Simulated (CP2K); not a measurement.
**PBE/DZVP-MOLOPT-SR-GTH (core potential) run of GeH4 (germane)**

Aim: the vertical ionisation energy of GeH4 (germane) at PBE/DZVP-MOLOPT-SR-GTH (core potential), from 2 runs. 

Program for the calculation: CP2K 2026.2.

2 further runs of the same task are left out: 2 set aside as unsound or not needed.

**What is known from experiment.**

All the values below are taken from reference works and serve as general checks on a calculation rather than fine tests.

The Ge-H bond length of the tetrahedral molecule is given as 1.5251 Å, from infrared and Raman spectroscopy [2], and as 1.527 Å [1]. The two differ by about 0.002 Å, so either can serve as the reference for a computed geometry.

The fundamentals from vibrational spectroscopy are ν1 (a1) at 2106 cm⁻¹, ν2 (e) at 930.9 cm⁻¹, ν3 (t2) at 2113.6 cm⁻¹ and ν4 (t2) at 819.3 cm⁻¹ [3]. The antisymmetric stretch is also listed at 2114 cm⁻¹ [1]. In these older values the two stretches lie about 8 cm⁻¹ apart; later high-resolution work puts them closer still, within roughly 1 cm⁻¹, so their order is a poor test of a harmonic calculation. Against a static calculation, zero-point motion lengthens the bond by roughly 0.01 Å, and anharmonicity lowers the stretching fundamentals by roughly 80 cm⁻¹ from their harmonic values.

Soft X-ray absorption shows Ge 3p excitation lines at 124.7 and 129.7 eV [4]. These compare with energies of core-excited states, not with ground-state orbital energies.

The ⁷³Ge NMR shift is −283.7 ppm relative to Me4Ge [5], probably measured in the liquid or in solution rather than in the gas, so it is only a rough guide for the free molecule; a computed counterpart needs the shielding of both molecules at the same level of theory.

Two energies call for caution. The proton affinity, for formation of GeH5⁺, is 166.2 kcal/mol from work of 1980 [6]; it is tied to the scale of its time, and the later scale is higher. The first ionisation potential is listed as 11.33 eV [6], an old onset value well above the adiabatic threshold of about 10.5 eV from later photoionisation work, and it is not a sound reference for an adiabatic calculation.

Sources

[1] a printed reference work, on XH stretching frequencies of simple hydrides
[2] a printed reference work, on gas-phase molecular structures, bond lengths and angles
[3] a printed reference work, on vibrational frequencies of small polyatomic molecules
[4] a printed reference work, on synchrotron absorption and photoionization spectroscopy of molecules
[5] a printed reference work, on NMR chemical shifts of germanium, tin and lead
[6] a printed reference work, on gas-phase ion energetics and ionization potentials

The runs below aren't set against these values.

### Step 1. The molecule

GeH4 has 5 atoms, charge 0, and is taken as a singlet. SMILES: `[GeH4]`. The coordinates come from a PBE0-D4/def2-TZVP relaxation.

Bond lengths: Ge1–H2 1.534 Å, Ge1–H3 1.534 Å, Ge1–H4 1.534 Å, Ge1–H5 1.534 Å. Angles: H2–Ge1–H3 109.5°, H2–Ge1–H4 109.5°, H2–Ge1–H5 109.5°, H3–Ge1–H4 109.5°, H3–Ge1–H5 109.5°, H4–Ge1–H5 109.5°.

### Step 2. The energy at PBE/DZVP-MOLOPT-SR-GTH (core potential)

The input, mol.inp:

```
&GLOBAL
  PROJECT_NAME mol
  RUN_TYPE ENERGY
  PRINT_LEVEL MEDIUM
&END

&FORCE_EVAL
  METHOD Quickstep
  &DFT
    BASIS_SET_FILE_NAME BASIS_MOLOPT
    POTENTIAL_FILE_NAME GTH_POTENTIALS
    # Quickstep
    &QS
      METHOD GPW
      EPS_DEFAULT 1.0E-10
    &END
    # real-space grids
    &MGRID
      CUTOFF 400
      REL_CUTOFF 50
      NGRIDS 4
    &END
    &POISSON
      PERIODIC NONE
      POISSON_SOLVER MULTIPOLE
    &END
    &SCF
      SCF_GUESS ATOMIC
      EPS_SCF 1.0E-06
      MAX_SCF 100
      ADDED_MOS 3
      &DIAGONALIZATION
        ALGORITHM STANDARD
      &END
      &MIXING
        METHOD DIRECT_P_MIXING
        ALPHA 0.4
      &END
    &END
    # functional
    &XC
      &XC_FUNCTIONAL PBE
      &END
    &END
    &PRINT
      &MOMENTS
        PERIODIC F
        REFERENCE COM
        MAX_MOMENT 1
      &END
      &MO ON
        ENERGIES T
        OCCUPATION_NUMBERS T
        NDIGITS 6
        &EACH
          QS_SCF 0
        &END
        ADD_LAST NUMERIC
      &END
      &HIRSHFELD OFF
      &END
    &END
  &END
  # atoms, cell and kinds
  &SUBSYS
    # vacuum box
    &CELL
      ABC 9.4 9.2 9.2
      PERIODIC NONE
    &END
    &COORD
      Ge     0.000100     0.000100     0.000000
      H      1.148100    -0.756300     0.680600
      H     -1.238800    -0.030000     0.904200
      H     -0.329200    -0.669100    -1.340600
      H      0.419800     1.455400    -0.244100
    &END
    &TOPOLOGY
      &CENTER_COORDINATES
      &END
    &END
    &KIND Ge
      BASIS_SET DZVP-MOLOPT-SR-GTH-q4
      POTENTIAL GTH-PBE-q4
    &END
    &KIND H
      BASIS_SET DZVP-MOLOPT-SR-GTH-q1
      POTENTIAL GTH-PBE-q1
    &END
  &END
&END
```

Launch:

```sh
$ OMP_NUM_THREADS=1 cp2k.psmp -i mol.inp -o mol.out
```

The log of the run:

```text
CP2K| version string:                                       CP2K version 2026.2
[...]
 GLOBAL| Method name                                                        CP2K
[...]
 GLOBAL| Run type                                                         ENERGY
[...]
 DFT| Spin restricted Kohn-Sham (RKS) calculation                            RKS
 DFT| Multiplicity                                                             1
[...]
 DFT| Charge                                                                   0
[...]
 FUNCTIONAL| PBE:
 QS| Method:                                                                 GPW
[...]
 QS| Density cutoff [a.u.]:                                                200.0
[...]
 QS| Relative density cutoff [a.u.]:                                        25.0
[...]
                             - Atoms:                                          5
[...]
                             - Spherical basis functions:                     33
[...]
 Number of electrons:                                                          8
[...]
     1 P_Mix/Diag. 0.40E+00    1.0     0.95587924        -5.6685054731 -5.67E+00
[...]
    11 DIIS/Diag.  0.52E-06    1.1     0.00000069        -6.2301567891 -2.53E-10
  *** SCF run converged in    11 steps ***
[...]
  Overlap energy of the core charge distribution:               0.00000264644048
  Self energy of the core charge distribution:                -14.00026003618506
  Core Hamiltonian energy:                                      3.95261751511233
  Hartree energy:                                               6.35407108159643
  Exchange-correlation energy:                                 -2.53658799605974
  Total energy:                                                -6.23015678909557
[...]
                     Mulliken Population Analysis
 #  Atom  Element  Kind  Atomic population                           Net charge
       1     Ge       1          4.305626                             -0.305626
       2     H        2          0.923715                              0.076285
       3     H        2          0.923637                              0.076363
       4     H        2          0.923576                              0.076424
       5     H        2          0.923447                              0.076553
 # Total charge                              8.000000                 -0.000000
[...]
  Dipole moment [Debye]
    X= -0.2002587E-03 Y=  0.4050589E-02 Z= -0.2353671E-02  Total=      0.0046890
 ENERGY| Total FORCE_EVAL ( QS ) energy [hartree]             -6.230156789095572
[...]
```

It took 13 s on 1 thread of Arm Neoverse V1, shared host; peak memory 0.72 GiB.

### Step 3. The doublet cation, same level

The input, molecule.xyz:

```xyz
5

Ge     0.000100     0.000100     0.000000
H      1.148100    -0.756300     0.680600
H     -1.238800    -0.030000     0.904200
H     -0.329200    -0.669100    -1.340600
H      0.419800     1.455400    -0.244100
```

The input, mol.inp:

```
&GLOBAL
 PROJECT_NAME mol
 RUN_TYPE ENERGY
 PRINT_LEVEL MEDIUM
&END GLOBAL

&FORCE_EVAL
 METHOD QUICKSTEP
 &DFT
  BASIS_SET_FILE_NAME BASIS_MOLOPT
  POTENTIAL_FILE_NAME GTH_POTENTIALS
  CHARGE 1
  MULTIPLICITY 2
  SPIN_POLARIZED T
  &QS
   METHOD GPW
   EPS_DEFAULT 1.0E-10
  &END QS
  &MGRID
   CUTOFF 400
   REL_CUTOFF 50
   NGRIDS 4
  &END MGRID
  &POISSON
   PERIODIC NONE
   POISSON_SOLVER MULTIPOLE
  &END POISSON
  &SCF
   SCF_GUESS ATOMIC
   EPS_SCF 1.0E-06
   MAX_SCF 40
   &OT ON
    MINIMIZER DIIS
    PRECONDITIONER FULL_SINGLE_INVERSE
   &END OT
   &OUTER_SCF
    EPS_SCF 1.0E-06
    MAX_SCF 8
   &END OUTER_SCF
  &END SCF
  &XC
   &XC_FUNCTIONAL PBE
   &END XC_FUNCTIONAL
  &END XC
  &PRINT
   &MOMENTS
    PERIODIC F
    REFERENCE COM
    MAX_MOMENT 1
   &END MOMENTS
   &MO_CUBES
    NLUMO 5
    NHOMO -1
    WRITE_CUBE F
   &END MO_CUBES
   &HIRSHFELD OFF
   &END HIRSHFELD
  &END PRINT
 &END DFT
 &SUBSYS
  &CELL
   ABC [angstrom] 9.4 9.2 9.2
   PERIODIC NONE
  &END CELL
  &TOPOLOGY
   COORD_FILE_NAME molecule.xyz
   COORD_FILE_FORMAT XYZ
   &CENTER_COORDINATES
   &END CENTER_COORDINATES
  &END TOPOLOGY
  &KIND Ge
   BASIS_SET DZVP-MOLOPT-SR-GTH-q4
   POTENTIAL GTH-PBE-q4
  &END KIND
  &KIND H
   BASIS_SET DZVP-MOLOPT-SR-GTH-q1
   POTENTIAL GTH-PBE-q1
  &END KIND
 &END SUBSYS
&END FORCE_EVAL
```

Launch:

```sh
$ OMP_NUM_THREADS=1 cp2k.psmp -i mol.inp > mol.out 2>&1
```

The log of the run:

```text
CP2K| version string:                                       CP2K version 2026.2
[...]
 GLOBAL| Method name                                                        CP2K
[...]
 GLOBAL| Run type                                                         ENERGY
[...]
 DFT| Spin unrestricted (spin-polarized) Kohn-Sham calculation               UKS
 DFT| Multiplicity                                                             2
[...]
 DFT| Charge                                                                   1
[...]
 FUNCTIONAL| PBE:
 QS| Method:                                                                 GPW
[...]
 QS| Density cutoff [a.u.]:                                                200.0
[...]
 QS| Relative density cutoff [a.u.]:                                        25.0
[...]
                             - Atoms:                                          5
[...]
                             - Spherical basis functions:                     33
[...]
 Number of electrons:                                                          4
[...]
     1 OT DIIS     0.80E-01    1.6     0.14146223        -4.3928054879 -4.39E+00
[...]
    11 OT DIIS     0.80E-01    1.7     0.00000037        -5.8011239218 -1.46E-10
  *** SCF run converged in    11 steps ***
[...]
  Overlap energy of the core charge distribution:               0.00000264644048
  Self energy of the core charge distribution:                -14.00026003618506
  Core Hamiltonian energy:                                      3.68503567760822
  Hartree energy:                                               6.73942435688080
  Exchange-correlation energy:                                 -2.22532656649468
  Total energy:                                                -5.80112392175023
[...]
                     Mulliken Population Analysis
 #  Atom  Element  Kind  Atomic population (alpha,beta) Net charge  Spin moment
       1     Ge       1         1.976000     1.611208     0.412792     0.364791
       2     H        2         0.505831     0.347468     0.146701     0.158362
       3     H        2         0.506099     0.347042     0.146858     0.159057
       4     H        2         0.505862     0.347521     0.146616     0.158341
       5     H        2         0.506208     0.346760     0.147032     0.159448
 # Total charge and spin        4.000000     3.000000     1.000000     1.000000
[...]
  Dipole moment [Debye]
    X= -0.4855857E-03 Y=  0.6656430E-02 Z= -0.1574778E-02  Total=      0.0068574
[...]
 HOMO - LUMO gap [eV] :    0.169406
 ENERGY| Total FORCE_EVAL ( QS ) energy [hartree]             -5.801123921750235
[...]
```

Run time: 2.7 min. Hardware: 1 thread of Arm Neoverse V1, shared host; peak memory 0.91 GiB.

### Step 4. Summary of results

Level: PBE/DZVP-MOLOPT-SR-GTH (core potential).

```
                                          quantity        value
                        singlet GeH4: total energy  -6.23016 Eh
                       singlet GeH4: dipole moment       0.00 D
                         singlet GeH4: HOMO energy     -8.04 eV
                         singlet GeH4: LUMO energy      2.08 eV
                       singlet GeH4: HOMO–LUMO gap     10.12 eV
                      doublet cation: total energy  -5.80112 Eh
doublet cation: HOMO energy (highest over α and β)    -15.47 eV
 doublet cation: LUMO energy (lowest over α and β)    -15.30 eV
                              doublet cation: ⟨S²⟩        0.755
vertical ionisation energy (to the doublet cation)    11.675 eV
```

What this shows: Removing an electron at fixed nuclei costs 11.67 eV (269 kcal/mol). −ε(HOMO) before ionisation, 8.04 eV, is 3.63 eV below this ionisation energy.
